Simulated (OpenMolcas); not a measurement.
# CF4 (tetrafluoromethane) at mPW1PW91/6-311++G(d,p)

What is the vertical ionisation energy of CF4 (tetrafluoromethane) at mPW1PW91/6-311++G**? 

The calculation is run with OpenMolcas 26.06.

**Experimental background.**

Reference works give the enthalpy of formation of the gas from the elements as −933.03 kJ/mol under standard conditions [1] and as −933.2 kJ/mol [2]; a compiled value for 0 K is −927.9 kJ/mol [3]. The last is the closest to a calculated reaction energy, but it still contains zero-point motion. That of the molecule amounts to roughly 45 kJ/mol and is offset only in part by that of the elements.

The mean static polarisability, from the dielectric constant, is compiled as 4.270 × 10⁻⁴⁰ C² m² J⁻¹ [5]. A compiled polarisability volume of 38.38 × 10⁻²⁵ cm³ [6] is the same quantity in other units, and the two agree. A dielectric measurement also takes in the vibrational polarisation, which is large for the strongly polar C–F bonds, so a purely electronic polarisability at fixed nuclei lies lower.

The compiled proton affinity is 529.3 kJ/mol [4]. X-ray photoelectron spectroscopy of the free molecule gave a C 1s binding energy of 301.8 ± 0.2 eV, a compiled value from work of 1970 [7].

Two values are less secure. The compiled F 1s binding energy, 695.0 ± 0.2 eV by the same technique [7], is an old one and lies somewhat below later determinations. The first ionisation energy is compiled as 16.0 eV [8], but CF₄⁺ dissociates promptly to CF₃⁺ and F, so this figure is unsuitable for comparison with an adiabatic energy.

Sources

[1] a printed reference work, on standard thermodynamic data of inorganic and organic substances
[2] a printed reference work, on thermochemical and physical properties of inorganic compounds
[3] a printed reference work, on standard thermodynamic properties of substances
[4] a printed reference work, on gas-phase proton affinities of small molecules
[5] a printed reference work, on molecular polarisabilities and hyperpolarisabilities of small molecules
[6] a printed reference work, on physical properties of adsorbate gases and vapors
[7] a printed reference work, on core-level binding energies of small gas molecules
[8] a printed reference work, on ionization and energy loss in detector gases

The runs below aren't set against these values.

### 1 Starting point

The species is CF4 (5 atoms), meant as a singlet with charge 0. SMILES: `FC(F)(F)F`. The shape is that of a PBE0-D4/def2-TZVP optimisation.

Bond lengths: F1–C2 1.318 Å, C2–F3 1.318 Å, C2–F4 1.318 Å, C2–F5 1.318 Å. Angles: F1–C2–F3 109.5°, F1–C2–F4 109.5°, F1–C2–F5 109.5°, F3–C2–F4 109.5°, F3–C2–F5 109.5°, F4–C2–F5 109.5°.

### 2 The energy at mPW1PW91/6-311++G(d,p)

File input.xyz:

```xyz
5

F     -0.850100     0.025300     0.989500
C      0.010000    -0.014700    -0.008300
F      1.157500    -0.501300     0.420100
F     -0.464000    -0.786000    -0.966200
F      0.196600     1.203000    -0.476700
```

File job.input:

```
* CF4 Kohn-Sham DFT

&GATEWAY
  BasLib=$CurrDir
  Coord=input.xyz
  Basis=6-311ppGss
  Group=NoSym

&SEWARD

&SCF
  KSDFT=HYB_GGA_XC_MPW1PW
  PrOrbitals=0
```

The basis set 6-311++G** is read from a file made from the Basis Set Exchange's data (not shown).

On the command line:

```
$ export MOLCAS_MEM=1860
$ pymolcas job.input > job.log
```

The log of the run:

```text
--- Start Module: gateway ---
[...]
--- Stop Module: gateway /rc=_RC_ALL_IS_WELL_ ---
--- Start Module: seward ---
[...]
      Basis functions          110
--- Stop Module: seward /rc=_RC_ALL_IS_WELL_ ---
[...]
--- Start Module: scf ---
[...]
       Convergence after  10 Iterations
[...]
::    Total KS-DFT energy                            -437.5216317162
[...]
      Total spin, S                                     0.0000000000
[...]
      Total electronic charge=   42.000000
      Total            charge=   -0.000000
[...]
      Dipole Moment (debye):
      Origin of the operator (angstrom)=    0.0100   -0.0147   -0.0083
                   X= -2.4457E-05               Y=  4.4259E-04               Z=  2.9225E-04           Total=  5.3093E-04
      Quadrupole Moment (debye*angstrom):
[...]
--- Stop Module: scf /rc=_RC_ALL_IS_WELL_ ---
[...]
```

Wall time 12 s (1 thread of Arm Neoverse V2, shared host); peak memory 0.65 GiB.

### 3 The doublet cation at the same level

input.xyz is that of step 2.

File job.input:

```
&GATEWAY
 BasLib = $CurrDir
 Coord = input.xyz
 Basis = 6-311ppGss
 Group = NoSym

&SEWARD

&SCF
 UHF
 Charge = 1
 Spin = 2
 KSDFT = HYB_GGA_XC_MPW1PW
 PrOrbitals = 0
```

The basis set 6-311++G** is read from a file made from the Basis Set Exchange's data (not shown).

On the command line:

```
$ export MOLCAS_MEM=1860
$ pymolcas job.input > job.log
```

The log of the run:

```text
--- Start Module: gateway ---
[...]
--- Stop Module: gateway /rc=_RC_ALL_IS_WELL_ ---
--- Start Module: seward ---
[...]
      Basis functions          110
--- Stop Module: seward /rc=_RC_ALL_IS_WELL_ ---
[...]
--- Start Module: scf ---
[...]
       Convergence after  39 Iterations
[...]
::    Total KS-DFT energy                            -436.9441994574
[...]
      Total spin, S                                     0.5026955582
[...]
      Total electronic charge=   41.000000
      Total            charge=    1.000000
[...]
      Dipole Moment (debye):
      Origin of the operator (angstrom)=    0.0100   -0.0147   -0.0083
                   X=  1.6375E-04               Y= -1.0127E-03               Z= -4.0050E-04           Total=  1.1013E-03
      Center of Charge (angstrom)
[...]
--- Stop Module: scf /rc=_RC_ALL_IS_WELL_ ---
[...]
```

Wall time 43 s (1 thread of Arm Neoverse V2, shared host); peak memory 0.65 GiB.

### 4 What came out

At mPW1PW91/6-311++G**:

| quantity | value |
| --- | --- |
| singlet CF4: total energy | -437.52163 Eh |
| singlet CF4: dipole moment | 0.00 D |
| singlet CF4: HOMO energy | -12.82 eV |
| singlet CF4: LUMO energy | 0.37 eV |
| singlet CF4: HOMO–LUMO gap | 13.20 eV |
| doublet cation: total energy | -436.94420 Eh |
| doublet cation: HOMO energy (highest over α and β) | -20.95 eV |
| doublet cation: LUMO energy (lowest over α and β) | -18.64 eV |
| doublet cation: ⟨S²⟩ | 0.755 |
| vertical ionisation energy (to the doublet cation) | 15.713 eV |

**Reading.** Removing an electron at fixed nuclei costs 15.71 eV (362 kcal/mol). The negative HOMO energy of the first species, 12.82 eV, lies 2.89 eV below that difference. Mulliken charges (singlet CF4) run from -0.13 on F4 to +0.53 on C2; in a basis this large or diffuse they mean little.
